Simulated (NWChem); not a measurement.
# C3H4 (cyclopropene) at 4 levels

Aim: a comparison of 4 runs (HF/STO-3G, B3LYP/6-31G*, M06-2X/aug-cc-pVDZ, PBE0/aug-cc-pVDZ) of C3H4 (cyclopropene). 

The results are computed with NWChem 7.3.0.

1 further run of the same task is left out (set aside as unsound or not needed). Runs told in other sessions of the task aren't counted.

**Experimental background.**

Cyclopropene, C₃H₄: gas-phase structure, dipole moment and proton coupling

Cyclopropene is a planar three-membered carbon ring of C₂ᵥ symmetry, in which a C=C double bond of 1.2934 ± 0.0003 Å is closed by a methylene group through two equal C–C single bonds of 1.5051 ± 0.0003 Å [1]. These lengths imply a ring angle of only about 51° at the methylene carbon. The olefinic C–H bonds measure 1.0719 ± 0.0006 Å and the methylene C–H bonds 1.0853 ± 0.0008 Å [1]. The olefinic hydrogens are bent far outward, with an H–C=C angle of 149.95 ± 0.06°, while the methylene H–C–H angle is 114.32 ± 0.12° [1].

All these parameters are compiled values from microwave spectroscopy of the gas. They belong to the rₘ(ρ) structure, in which the moments of inertia of the isotopologues are scaled to remove most of the vibrational contribution, so they are best compared with a computed equilibrium geometry.

The total dipole moment of the free molecule is 0.45 D, a compiled value [2]; by symmetry it lies along the twofold axis. The three-bond coupling between the two olefinic protons, from ¹H NMR, probably in solution rather than the gas, is compiled as 1.3 Hz [3]. This is far below the roughly 10 Hz usual for cis protons on an open-chain double bond, a reduction commonly attributed to the wide H–C=C angles.

Sources

[1] a printed reference work, on gas-phase structures of small organic molecules
[2] a printed reference work, on calculated versus experimental dipole moments of hydrocarbons
[3] a printed reference work, on proton NMR spin systems and coupling constants

The runs below aren't set against these values.

## 1. The molecule

C3H4 has 7 atoms, charge 0, and is taken as a singlet. As SMILES, `C1=CC1`. The shape is that of a PBE0-D4/def2-TZVP optimisation.

Bond lengths: C1–C2 1.287 Å, C1–C3 1.498 Å, C2–C3 1.498 Å, C1–H4 1.076 Å, C2–H5 1.076 Å, C3–H6 1.091 Å, C3–H7 1.091 Å. Some angles: C1–C2–C3 64.6°, C2–C1–C3 64.6°, C1–C3–C2 50.9°, C1–C2–H5 149.8°, C3–C2–H5 145.6°, C2–C1–H4 149.8°, C3–C1–H4 145.6°, C1–C3–H6 119.6°, C1–C3–H7 119.6°, C2–C3–H6 119.6°.

## 2. Energy and forces at HF/STO-3G (run 1)

Input file c3h4.nw:

```
start c3h4
title "C3H4 gradient"
memory stack 880 mb heap 220 mb global 1100 mb
geometry units angstrom noautosym nocenter noautoz
 C     -0.752090    -0.248530    -0.376670
 C      0.214970     0.558440    -0.641260
 C      0.341100    -0.196810     0.646440
 H     -1.695090    -0.691520    -0.647080
 H      0.670660     1.282600    -1.294370
 H      0.170440     0.318020     1.592540
 H      1.050010    -1.022200     0.720390
end
basis spherical bse
 C library STO-3G
 H library STO-3G
end
scf
 nopen 0
 rhf
 thresh 1e-08
 maxiter 80
end
task scf gradient
```

Run with:

```
$ nwchem c3h4.nw > c3h4.out
```

What it wrote:

```text
[...]
  functions       =    19
[...]
  wavefunction    = RHF
[...]
         Total SCF energy =   -114.400875447211
      One-electron energy =   -280.933428350478
      Two-electron energy =    102.420054547689
 Nuclear repulsion energy =     64.112498355578
        Time for solution =      0.2s
[...]
                         RHF ENERGY GRADIENTS
    atom               coordinates                        gradient
                 x          y          z           x          y          z
   1 C      -1.421244  -0.469654  -0.711803   -0.015170  -0.011796   0.002811
   2 C       0.406234   1.055299  -1.211806    0.013939   0.012505  -0.005143
   3 C       0.644586  -0.371917   1.221594    0.002689  -0.001549   0.005102
   4 H      -3.203256  -1.306783  -1.222804   -0.001032  -0.000068  -0.000937
   5 H       1.267364   2.423763  -2.446005   -0.000093   0.000718  -0.001195
   6 H       0.322085   0.600971   3.009464   -0.001947   0.002819   0.001449
   7 H       1.984231  -1.931678   1.361340    0.001614  -0.002628  -0.002086
[...]
```

It took 0.79 s on 1 thread of Intel Xeon 6975P-C (Granite Rapids), shared host; peak memory 0.1 GiB.

## 3. Energy and forces at B3LYP/6-31G(d) (spherical functions) (run 2)

Input file work.nw:

```
start work
title "C3H4 gradient"
memory 2200 mb
geometry units angstrom noautosym nocenter noautoz
C     -0.752090    -0.248530    -0.376670
C      0.214970     0.558440    -0.641260
C      0.341100    -0.196810     0.646440
H     -1.695090    -0.691520    -0.647080
H      0.670660     1.282600    -1.294370
H      0.170440     0.318020     1.592540
H      1.050010    -1.022200     0.720390
end
basis "ao basis" spherical bse
* library 6-31G*
end
dft
xc b3lyp
grid xfine
convergence energy 1e-08
maxiter 100
mulliken
end
task dft gradient
```

Run with:

```
$ nwchem work.nw > work.out
```

What it wrote:

```text
[...]
          Wavefunction type:  closed shell.
          No. of atoms     :     7
          No. of electrons :    22
[...]
          Charge           :     0
          Spin multiplicity:     1
[...]
          AO basis - number of functions:    50
[...]
              XC Information
              --------------
                         B3LYP Method XC Potential
                     Hartree-Fock (Exact) Exchange  0.200
                        Slater Exchange Functional  0.800 local
                    Becke 1988 Exchange Functional  0.720 non-local
              Lee-Yang-Parr Correlation Functional  0.810
                  VWN I RPA Correlation Functional  0.190 local
[...]
 d= 0,ls=0.0,diis     1   -116.5864035873 -1.81D+02  1.07D-02  2.30D-01     1.3
[...]
 d= 0,ls=0.0,diis     8   -116.6165888965 -2.72D-10  1.05D-07  2.62D-11     8.7
         Total DFT energy =     -116.616588896479
      One electron energy =     -282.307891049970
           Coulomb energy =      119.330239384047
    Exchange-Corr. energy =      -17.751435586134
 Nuclear repulsion energy =       64.112498355578
[...]
      Total Density - Mulliken Population Analysis
     ---------------------------------------------
    Atom       Charge   Shell Charges
 -----------   ------   -------------------------------------------------------
    1 C    6     6.11   2.00  0.68  2.07  0.54  0.78  0.04
    2 C    6     6.11   2.00  0.68  2.07  0.54  0.78  0.04
    3 C    6     6.32   2.00  0.67  2.09  0.59  0.93  0.05
    4 H    1     0.86   0.52  0.34
    5 H    1     0.86   0.52  0.34
    6 H    1     0.87   0.53  0.33
    7 H    1     0.87   0.53  0.33
[...]
  wavefunction    = closed shell
                         DFT ENERGY GRADIENTS
    atom               coordinates                        gradient
                 x          y          z           x          y          z
   1 C      -1.421244  -0.469654  -0.711803    0.009847   0.005517   0.001445
   2 C       0.406234   1.055299  -1.211806   -0.006027  -0.007722   0.005795
   3 C       0.644586  -0.371917   1.221594   -0.002313   0.001336  -0.004379
   4 H      -3.203256  -1.306783  -1.222804    0.002092   0.001058   0.000482
   5 H       1.267364   2.423763  -2.446005   -0.001119  -0.001619   0.001361
   6 H       0.322085   0.600971   3.009464   -0.000381  -0.000586  -0.003202
   7 H       1.984231  -1.931678   1.361340   -0.002099   0.002016  -0.001502
[...]
```

It took 11 s on 1 thread of Intel Xeon 6975P-C (Granite Rapids), shared host; peak memory 0.14 GiB.

Run 3 isn't shown in full; the table further down has it.

## 4. Energy and gradient at PBE0/aug-cc-pVDZ (run 4)

Input file c3h4.nw:

```
echo
start c3h4
title "C3H4 PBE0"
memory stack 880 mb heap 220 mb global 1100 mb
charge 0
geometry units angstroms noautosym nocenter noautoz
 C       -0.752090      -0.248530      -0.376670
 C        0.214970       0.558440      -0.641260
 C        0.341100      -0.196810       0.646440
 H       -1.695090      -0.691520      -0.647080
 H        0.670660       1.282600      -1.294370
 H        0.170440       0.318020       1.592540
 H        1.050010      -1.022200       0.720390
end
basis "ao basis" spherical bse
 * library aug-cc-pVDZ
end
dft
 xc pbe0
 grid fine
 convergence energy 1e-08
 maxiter 100
 mulliken
end
task dft gradient
```

Run with:

```
$ nwchem c3h4.nw > c3h4.out
```

What it wrote:

```text
[...]
          Wavefunction type:  closed shell.
          No. of atoms     :     7
          No. of electrons :    22
[...]
          Charge           :     0
          Spin multiplicity:     1
[...]
          AO basis - number of functions:   105
[...]
              XC Information
              --------------
                         PBE0 Method XC Functional
                     Hartree-Fock (Exact) Exchange  0.250
          PerdewBurkeErnzerhof Exchange Functional  0.750
            Perdew 1991 LDA Correlation Functional  1.000 local
           PerdewBurkeErnz. Correlation Functional  1.000 non-local
[...]
 d= 0,ls=0.0,diis     1   -116.4601718399 -1.81D+02  1.15D-02  2.21D-01     1.9
[...]
 d= 0,ls=0.0,diis     8   -116.4859006508 -1.00D-10  6.22D-07  2.29D-09    12.8
         Total DFT energy =     -116.485900650774
      One electron energy =     -282.131236440677
           Coulomb energy =      119.115009929616
    Exchange-Corr. energy =      -17.582172495291
 Nuclear repulsion energy =       64.112498355578
[...]
      Total Density - Mulliken Population Analysis
     ---------------------------------------------
    Atom       Charge   Shell Charges
 -----------   ------   -------------------------------------------------------
    1 C    6     5.59   2.02  0.65  0.67 -0.13  2.07  0.24  0.07  0.07 -0.07
    2 C    6     5.59   2.02  0.65  0.67 -0.13  2.07  0.24  0.07  0.07 -0.07
    3 C    6     5.30   2.02  0.63  0.44 -0.08  2.09  0.23  0.01  0.08 -0.13
    4 H    1     1.38   0.76  0.59  0.01  0.03 -0.01
    5 H    1     1.38   0.76  0.59  0.01  0.03 -0.01
    6 H    1     1.38   0.78  0.60  0.02  0.03 -0.05
    7 H    1     1.38   0.78  0.60  0.02  0.03 -0.05
[...]
  wavefunction    = closed shell
                         DFT ENERGY GRADIENTS
    atom               coordinates                        gradient
                 x          y          z           x          y          z
   1 C      -1.421244  -0.469654  -0.711803    0.010244   0.007616  -0.001380
   2 C       0.406234   1.055299  -1.211806   -0.008930  -0.008376   0.003872
   3 C       0.644586  -0.371917   1.221594   -0.001359   0.000786  -0.002571
   4 H      -3.203256  -1.306783  -1.222804    0.004597   0.002162   0.001314
   5 H       1.267364   2.423763  -2.446005   -0.002226  -0.003530   0.003180
   6 H       0.322085   0.600971   3.009464    0.000686  -0.002140  -0.004040
   7 H       1.984231  -1.931678   1.361340   -0.003013   0.003482  -0.000375
[...]
```

It took 17 s on 1 thread of Intel Xeon 6975P-C (Granite Rapids), shared host; peak memory 0.12 GiB.

## 5. The series

| run | level | iteration cap | module | energy (Eh) | dipole moment (D) | HOMO energy (eV) | LUMO energy (eV) | wall time |
| --- | --- | --- | --- | --- | --- | --- | --- | --- |
| 1 | HF/STO-3G | 80 | scf | -114.400875 | 0.53 | -8.35 | 8.88 | 0.79 s |
| 2 | B3LYP/6-31G* (spherical functions) | 100 | dft | -116.616589 | 0.52 | -6.75 | 0.51 | 11 s |
| 3 | M06-2X/aug-cc-pVDZ | 100 | dft | -116.579359 | 0.50 | – | – | 21 s |
| 4 | PBE0/aug-cc-pVDZ | 100 | dft | -116.485901 | 0.49 | -7.22 | -0.02 | 17 s |

## 6. Outcome

| quantity | value |
| --- | --- |
| run 4: total energy | -116.48590 Eh |
| run 4: dipole moment | 0.49 D |
| run 4: HOMO energy | -7.22 eV |
| run 4: LUMO energy | -0.02 eV |
| run 4: HOMO–LUMO gap | 7.20 eV |
| run 4: largest force on an atom | 0.660 eV/Å |

What this shows: The dipole moment (its size) runs from 0.49 D (PBE0/aug-cc-pVDZ) to 0.53 D (HF/STO-3G). The two ends differ in method and basis. Over runs 1, 2, 4 the HOMO–LUMO gap runs from 7.20 eV (PBE0/aug-cc-pVDZ) to 17.23 eV (HF/STO-3G). Totals of different functionals can't be ranked against each other. In run 1 the basis is minimal, so the values are rough. All runs together took 50 s, the longest 21 s.
